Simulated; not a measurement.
**GeH4 (germane) at 6 levels**

Aim: a comparison of 6 runs (UHF/STO-3G, B2PLYP/STO-3G, CAM-B3LYP/STO-3G, wB97X/STO-3G, CCSDT(Q)/STO-3G, CCSD/STO-3G) of GeH4 (germane). 

The results are computed with an electronic-structure code.

32 further runs of the same task are left out: 3 that didn't finish, 29 set aside as unsound or not needed.

**Experimental background.**

All the values below are taken from reference works and serve as general checks on a calculation rather than fine tests.

The Ge-H bond length of the tetrahedral molecule is given as 1.5251 Å, from infrared and Raman spectroscopy [2], and as 1.527 Å [1]. The two differ by about 0.002 Å, so either can serve as the reference for a computed geometry.

The fundamentals from vibrational spectroscopy are ν1 (a1) at 2106 cm⁻¹, ν2 (e) at 930.9 cm⁻¹, ν3 (t2) at 2113.6 cm⁻¹ and ν4 (t2) at 819.3 cm⁻¹ [3]. The antisymmetric stretch is also listed at 2114 cm⁻¹ [1]. In these older values the two stretches lie about 8 cm⁻¹ apart; later high-resolution work puts them closer still, within roughly 1 cm⁻¹, so their order is a poor test of a harmonic calculation. Against a static calculation, zero-point motion lengthens the bond by roughly 0.01 Å, and anharmonicity lowers the stretching fundamentals by roughly 80 cm⁻¹ from their harmonic values.

Soft X-ray absorption shows Ge 3p excitation lines at 124.7 and 129.7 eV [4]. These compare with energies of core-excited states, not with ground-state orbital energies.

The ⁷³Ge NMR shift is −283.7 ppm relative to Me4Ge [5], probably measured in the liquid or in solution rather than in the gas, so it is only a rough guide for the free molecule; a computed counterpart needs the shielding of both molecules at the same level of theory.

Two energies call for caution. The proton affinity, for formation of GeH5⁺, is 166.2 kcal/mol from work of 1980 [6]; it is tied to the scale of its time, and the later scale is higher. The first ionisation potential is listed as 11.33 eV [6], an old onset value well above the adiabatic threshold of about 10.5 eV from later photoionisation work, and it is not a sound reference for an adiabatic calculation.

Sources

[1] a printed reference work, on XH stretching frequencies of simple hydrides
[2] a printed reference work, on gas-phase molecular structures, bond lengths and angles
[3] a printed reference work, on vibrational frequencies of small polyatomic molecules
[4] a printed reference work, on synchrotron absorption and photoionization spectroscopy of molecules
[5] a printed reference work, on NMR chemical shifts of germanium, tin and lead
[6] a printed reference work, on gas-phase ion energetics and ionization potentials

The runs below aren't set against these values.

## 1. Starting point

GeH4: 5 atoms, total charge 0, spin state singlet. As SMILES, `[GeH4]`. The H3–Ge1 distance was set to 2.301 Å, away from the relaxed value. At this shape a bond of the SMILES string is far longer than usual.

Bond lengths: Ge1–H2 1.534 Å, Ge1–H4 1.534 Å, Ge1–H5 1.534 Å. Angles: H2–Ge1–H4 109.5°, H2–Ge1–H5 109.5°, H4–Ge1–H5 109.5°. A long bond or contact: Ge1–H3 2.301 Å.

## 2. A single-point energy at UHF/STO-3G (run 1)

Contents of input.yaml:

```yaml
basis:
  gaussian: {orbitals: STO-3G}
crystal:
  periodic: [false, false, false]
  atoms:
    - {symbol: Ge, position_ang: [0.619551, 0.015150, -0.452101]}
    - {symbol: H, position_ang: [1.767551, -0.741250, 0.228499]}
    - {symbol: H, position_ang: [-1.238800, -0.030000, 0.904200]}
    - {symbol: H, position_ang: [0.290251, -0.654050, -1.792701]}
    - {symbol: H, position_ang: [1.039251, 1.470450, -0.696201]}
magnetization: {spin_polarized: true}
hamiltonian: {xc: hf}
accuracy: high
```

The run is started by

```bash
$ dft run input.yaml --threads 1 --pin off --max-ram 2610MiB --events-out events.jsonl --progress --plain --runs-dir runs
```

Output:

```text
Warning: RAYON_NUM_THREADS=1 ignored (pool sized by the plan → 1); use --threads N
Functional definition: HF
  name "HF"
  exchange = exact_x
  correlation = 0
285 factors; integrals over basis functions are off by at most 4.1e-9 eV
mean field evaluation 1: about -55889.6617 eV, gradient 6.0e0 eV
mean field evaluation 2: about -55889.6510 eV, gradient 6.0e0 eV
mean field evaluation 4: about -55890.1945 eV, gradient 4.2e-1 eV
mean field evaluation 8: about -55890.1969 eV, gradient 1.0e-2 eV
mean field evaluation 16: about -55890.1962 eV, gradient 5.4e-7 eV
mean field evaluation 32: about -55890.6685 eV, gradient 1.8e-8 eV
mean field -55890.66846578 eV, -2053.9441820616 hartree, gradient 1.8e-8 eV, S^2 0.535243; 4 other end points of the search recorded, 0 dependent functions left out
reference -55890.66846578 eV, -2053.9441820616 hartree; 18, 18 occupied and 4, 4 virtual orbitals, 285 factors
Total energy: -55890.66846578 eV, -2053.9441820616 hartree
```

It took 0.47 s on 1 thread of Arm Neoverse V1, shared host.

## 3. The energy at B2PLYP/STO-3G (run 2)

Contents of job.yaml:

```yaml
crystal:
  periodic: [false, false, false]
  atoms:
    - {symbol: Ge, position_ang: [0.619551, 0.015150, -0.452101]}
    - {symbol: H, position_ang: [1.767551, -0.741250, 0.228499]}
    - {symbol: H, position_ang: [-1.238800, -0.030000, 0.904200]}
    - {symbol: H, position_ang: [0.290251, -0.654050, -1.792701]}
    - {symbol: H, position_ang: [1.039251, 1.470450, -0.696201]}
basis:
  gaussian:
    orbitals: STO-3G
hamiltonian:
  xc: {name: B2PLYP}
correlation:
  frozen_orbitals: {Ge: 9, H: 0}
accuracy: high
```

The run is started by

```bash
$ dft run job.yaml --threads 1 --pin off --max-ram 2610MiB --events-out events.jsonl --progress --plain --runs-dir runs
```

Output, cut to the lines that bear on the results:

```text
Warning: RAYON_NUM_THREADS=1 ignored (pool sized by the plan → 1); use --threads N
Functional definition: B2PLYP
  name "B2PLYP"
[...]
285 factors; integrals over basis functions are off by at most 4.1e-9 eV
[...]
mean field -55918.02177728 eV, -2054.9493977185 hartree, gradient 2.8e-8 eV, S^2 0.000000; 0 other end points of the search recorded, 0 dependent functions left out; unrestricted orbitals would lower it
9 core orbitals not correlated: weight in the atoms' cores, before any rotation towards them, 1.000 or more for the frozen orbitals, at most 0.000 for the correlated occupied ones
reference -55918.02179371 eV, -2054.9493983222 hartree; 9, 9 occupied and 4, 4 virtual orbitals, 285 factors
second order -2.38019988 eV of doubles, -0.00000000 eV of singles
Total energy: -55918.66444768 eV, -2054.9730154200 hartree
```

Wall time 1.4 s (1 thread of Arm Neoverse V1, shared host); peak memory 0.093 GiB.

Runs 3 to 5 aren't shown in full; the table further down has their settings and results.

## 4. The energy at CCSD/STO-3G (run 6)

Contents of in.yaml:

```yaml
crystal:
  periodic: [false, false, false]
  atoms:
    - {symbol: Ge, position_ang: [0.619551, 0.015150, -0.452101]}
    - {symbol: H, position_ang: [1.767551, -0.741250, 0.228499]}
    - {symbol: H, position_ang: [-1.238800, -0.030000, 0.904200]}
    - {symbol: H, position_ang: [0.290251, -0.654050, -1.792701]}
    - {symbol: H, position_ang: [1.039251, 1.470450, -0.696201]}
basis:
  gaussian:
    orbitals: STO-3G
total_charge: 0
correlation:
  method: ccsd
  frozen_orbitals: {Ge: 9, H: 0}
accuracy: high
scf:
  omitted_lower_state_checks: [cluster_reference, increment]
```

The run is started by

```bash
$ dft run in.yaml --threads 1 --pin off --max-ram 2610MiB --events-out events.jsonl --progress --plain --runs-dir runs
```

Output, cut to the lines that bear on the results:

```text
Warning: RAYON_NUM_THREADS=1 ignored (pool sized by the plan → 1); use --threads N
Functional definition: HF
  name "HF"
[...]
285 factors; integrals over basis functions are off by at most 4.1e-9 eV
[...]
mean field -55890.19615697 eV, -2053.9268250329 hartree, gradient 4.8e-8 eV, S^2 0.000000; 0 other end points of the search recorded, 0 dependent functions left out; unrestricted orbitals would lower it
9 core orbitals not correlated: weight in the atoms' cores, before any rotation towards them, 1.000 or more for the frozen orbitals, at most 0.000 for the correlated occupied ones
reference -55890.19615697 eV, -2053.9268250329 hartree; 9, 9 occupied and 4, 4 virtual orbitals, 285 factors
second order -1.73163577 eV of doubles, -0.00000000 eV of singles
cycle   1  -2.39181304 eV  change   -6.6e-1 eV  update   9.4e-2
[...]
cycle  19  -2.86901444 eV  change   2.0e-10 eV  update  7.7e-10
Total energy: -55893.06517140 eV, -2054.0322593688 hartree
Checks for a lower state left out: cluster_reference, increment
```

It took 0.18 s on 1 thread of Arm Neoverse V1, shared host.

## 5. The series

| run | level | frozen core orbitals | energy (Eh) | wall time |
| --- | --- | --- | --- | --- |
| 1 | UHF/STO-3G | – | -2053.944182 | 0.47 s |
| 2 | B2PLYP/STO-3G | 9 | -2054.973015 | 1.4 s |
| 3 | CAM-B3LYP/STO-3G | – | -2055.358751 | 1.2 s |
| 4 | wB97X/STO-3G | – | -2055.368027 | 4.8 s |
| 5 | CCSDT(Q)/STO-3G | 9 | -2054.033847 | 0.36 s |
| 6 | CCSD/STO-3G | 9 | -2054.032259 | 0.18 s |

## 6. Results

```
                                          quantity           value
                               run 6: total energy  -2054.03226 Eh
run 6: correlation energy (9 core orbitals frozen)      -105.4 mEh
                              run 6: T1 diagnostic           0.006
```

In words: Below the UHF energy at the same shape and in the same basis (STO-3G): CCSDT(Q) -89.7 mEh; CCSD -88.1 mEh. Some of these start from another determinant than that one, so these aren't their correlation energies. Totals of different functionals can't be ranked against each other. In runs 2, 5, 6 the log says that unrestricted orbitals would lower the reference, so the values rest on an unstable closed-shell determinant (other closed-shell runs at this shape may share the fault). In runs 1, 2, 3, 4, 5, 6 the basis is minimal, so the values are rough. Spin contamination of the reference: run 1 ⟨S²⟩ = 0.54. All runs together took 8.5 s, the longest 4.8 s.
